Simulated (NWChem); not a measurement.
# CS (carbon monosulfide) at 6 levels

Aim: a comparison of 6 runs (B3LYP/cc-pVTZ, PBE0/def2-SVP, SVWN5/cc-pVTZ, revPBE/cc-pVTZ, CCSD/cc-pVTZ, CCSD(T)/aug-cc-pVDZ) of CS (carbon monosulfide). 

The calculation is run with NWChem 7.3.0.

**What is known from experiment.**

Carbon monosulfide is a diatomic molecule, described here in the gas phase. The values are compiled ones from reference works.

The equilibrium distance between carbon and sulfur is given as 1.53 Å [5], and a second compilation puts the bond length at 1.5349 Å [7], which rounds to the same figure. The rotational constant of the vibrational ground state, B₀, is 0.817085 cm⁻¹ [9]. Zero-point vibration makes B₀ smaller, by roughly 0.4 %, than the constant Bₑ that follows from a calculated equilibrium bond length.

The electric dipole moment is listed as 1.958 D [4] and as 1.98 D [5], a difference of about 0.02 D.

For the first ionisation energy, one compilation gives 11.33 ± 0.01 eV [1] and another 11.71 eV [2]. The higher figure is an old one and lies well above the usual value of about 11.3 eV, so the lower is to be preferred. Electron spectroscopy gives a vertical ionisation energy of 11.4 eV for the outermost valence shell [3]; this refers to ionisation at the geometry of the neutral molecule, and is to be compared with a calculation in which the ion is not allowed to relax. The electron affinity is small, at 0.21 eV [6] or 0.20 eV [2].

The energy needed to break the molecule into its atoms is listed as 173.6 ± 3.5 kcal/mol [7], an old value; more recent work places it slightly lower. The proton affinity, which measures the energy released when the gaseous molecule takes up a proton, is 791.5 kJ/mol [8].

Sources

[1] a printed reference work, on ionization potentials of gas-phase molecules
[2] a printed reference work, on absolute electronegativity and hardness of atoms and ligands
[3] a printed reference work, on molecular photoionization in astrophysics and aeronomy
[4] a printed reference work, on electric dipole moments of small molecules
[5] a printed reference work, on bond lengths and dipole moments of small molecules
[6] a printed reference work, on molecular dipole moments, polarizabilities and electron affinities
[7] a printed reference work, on bond lengths and energies of heteronuclear diatomics
[8] a printed reference work, on gas-phase proton affinities of small molecules
[9] a printed reference work, on infrared, rotational and Raman spectroscopy of small molecules

This is context; the session makes no direct comparison.

## (1) The molecule

The species is CS (2 atoms), meant as a singlet with charge 0. SMILES: `[C-]#[S+]`. Geometry: the measured bond length.

Bond lengths: C1–S2 1.535 Å.

## (2) Energy and gradient at B3LYP/cc-pVTZ (run 1)

Contents of cs.nw:

```
start cs
title "CS B3LYP"
memory total 2200 mb

geometry noautosym nocenter noautoz
 C        0.000000       0.000000       0.000000
 S        0.000000       0.000000       1.534941
end

basis "ao basis" spherical bse
 * library cc-pVTZ
end

dft
 xc b3lyp
 grid xfine
 convergence energy 1e-08
 iterations 100
 mulliken
 print low
end

task dft gradient
```

On the command line:

```bash
$ nwchem cs.nw > cs.out
```

Standard output:

```text
[...]
 d= 0,ls=0.0,diis     1   -436.2325959158 -4.69D+02  7.72D-03  3.58D-01     1.4
[...]
 d= 0,ls=0.0,diis    10   -436.2593156421 -3.49D-10  9.31D-08  9.99D-11     9.6
         Total DFT energy =     -436.259315642149
      One electron energy =     -665.957538826857
           Coulomb energy =      227.579073636860
    Exchange-Corr. energy =      -30.977246928609
 Nuclear repulsion energy =       33.096396476458
[...]
      Total Density - Mulliken Population Analysis
     ---------------------------------------------
    Atom       Charge   Shell Charges
 -----------   ------   -------------------------------------------------------
    1 C    6     6.16   1.95  0.24  0.97  0.69  0.65  1.10  0.48  0.01  0.06  0.00
    2 S   16    15.84   2.00  1.84  0.25  1.15  0.60  5.80  0.91  2.25  0.95  0.03  0.04  0.01
[...]
                         DFT ENERGY GRADIENTS
    atom               coordinates                        gradient
                 x          y          z           x          y          z
   1 C       0.000000   0.000000   0.000000   -0.000000  -0.000000   0.002391
   2 S       0.000000   0.000000   2.900618    0.000000   0.000000  -0.002391
 Task  times  cpu:       15.1s     wall:       15.1s
 Total times  cpu:       15.1s     wall:       15.1s
```

It took 16 s on 1 thread of Intel Xeon 6975P-C (Granite Rapids), shared host; peak memory 0.13 GiB.

## (3) Energy and gradient at PBE0/def2-SVP (run 2)

Contents of job.xyz:

```xyz
2
CS PBE0
C      0.000000     0.000000     0.000000
S      0.000000     0.000000     1.534941
```

Contents of job.nw:

```
start job
title "CS PBE0"
memory 2200 mb

geometry noautosym nocenter noautoz
  load job.xyz
end

basis spherical bse
  * library def2-SVP
end

dft
  xc pbe0
  grid xfine
  convergence energy 1e-08
  iterations 100
  mulliken
end

task dft gradient
```

On the command line:

```bash
$ nwchem job.nw > job.out
```

Standard output:

```text
[...]
          Wavefunction type:  closed shell.
          No. of atoms     :     2
          No. of electrons :    22
[...]
          Charge           :     0
          Spin multiplicity:     1
[...]
          AO basis - number of functions:    32
[...]
              XC Information
              --------------
                         PBE0 Method XC Functional
                     Hartree-Fock (Exact) Exchange  0.250
          PerdewBurkeErnzerhof Exchange Functional  0.750
            Perdew 1991 LDA Correlation Functional  1.000 local
           PerdewBurkeErnz. Correlation Functional  1.000 non-local
[...]
 d= 0,ls=0.0,diis     1   -435.8448448844 -4.69D+02  1.73D-02  1.64D-01     0.2
[...]
 d= 0,ls=0.0,diis    10   -435.8650327421 -1.40D-11  9.10D-08  6.29D-12     1.6
         Total DFT energy =     -435.865032742117
      One electron energy =     -665.621543367891
           Coulomb energy =      227.430724327354
    Exchange-Corr. energy =      -30.770610178038
 Nuclear repulsion energy =       33.096396476458
[...]
      Total Density - Mulliken Population Analysis
     ---------------------------------------------
    Atom       Charge   Shell Charges
 -----------   ------   -------------------------------------------------------
    1 C    6     6.09   1.99  1.15  0.72  1.53  0.66  0.04
    2 S   16    15.91   2.00  1.99  1.28  0.61  5.93  1.82  2.23  0.07
[...]
  wavefunction    = closed shell
                         DFT ENERGY GRADIENTS
    atom               coordinates                        gradient
                 x          y          z           x          y          z
   1 C       0.000000   0.000000   0.000000    0.000000   0.000000   0.000243
   2 S       0.000000   0.000000   2.900618   -0.000000  -0.000000  -0.000243
[...]
```

Wall time 2.4 s (1 thread of Intel Xeon 6975P-C (Granite Rapids), shared host); peak memory 0.12 GiB.

Runs 3 to 5 aren't shown in full; the table further down has their settings and results.

## (4) The energy at CCSD(T)/aug-cc-pVDZ (run 6)

Contents of test.xyz:

```xyz
2

C      0.000000     0.000000     0.000000
S      0.000000     0.000000     1.534941
```

Contents of test.nw:

```
echo
start test
memory 2200 mb

geometry noautosym nocenter noautoz
   load test.xyz
end

basis spherical bse
   * library aug-cc-pVDZ
end

scf
   thresh 1e-08
   maxiter 80
   noprint "final vectors analysis"
end

ccsd
   freeze core 6
   maxiter 60
end

task ccsd(t) energy
```

On the command line:

```bash
$ nwchem test.nw > test.out
```

Standard output:

```text
[...]
  functions       =    50
[...]
  wavefunction    = RHF
[...]
         Total SCF energy =   -435.334075326588
      One-electron energy =   -665.528791791532
      Two-electron energy =    197.098319988486
 Nuclear repulsion energy =     33.096396476458
        Time for solution =      5.9s
[...]
 Total MP2 energy:           -435.587932192054211
[...]
             energy      energy      error      ampl     ampl      Block
                                                time     time      time
[...]
 Total CCSD energy:           -435.604755908345680
[...]
 Total CCSD+T(CCSD) energy:           -435.622247974513698
[...]
 Total CCSD(T) energy:                -435.620584975889130
[...]
```

Wall time 18 s (1 thread of Intel Xeon 6975P-C (Granite Rapids), shared host); peak memory 0.12 GiB.

## (5) All runs side by side

```csv
run,level,task,integration grid,energy (Eh),largest force (eV/Å),wall time
1,B3LYP/cc-pVTZ,gradient,xfine,-436.259316,0.123,16 s
2,PBE0/def2-SVP,gradient,xfine,-435.865033,0.012,2.4 s
3,SVWN5/cc-pVTZ,gradient,xfine,-434.518569,0.206,14 s
4,revPBE/cc-pVTZ,gradient,xfine,-436.163826,1.125,16 s
5,CCSD/cc-pVTZ,energy,–,-435.671398,–,36 s
6,CCSD(T)/aug-cc-pVDZ,energy,–,-435.620585,–,18 s
```

## (6) Results

| quantity | value |
| --- | --- |
| run 6: total energy | -435.62058 Eh |
| run 6: correlation energy (6 core orbitals frozen) | -286.5 mEh |
| run 6: (T) correction | -15.83 mEh |

What this shows: Over runs 2, 3, 4 the dipole moment (its size) runs from 1.80 D (PBE0/def2-SVP) to 2.00 D (SVWN5/cc-pVTZ). The two ends differ in method and basis. Over runs 2, 3, 4 the HOMO–LUMO gap runs from 3.88 eV (SVWN5/cc-pVTZ) to 6.65 eV (PBE0/def2-SVP). Totals of different functionals can't be ranked against each other. All runs together took 1.7 min, the longest 36 s.
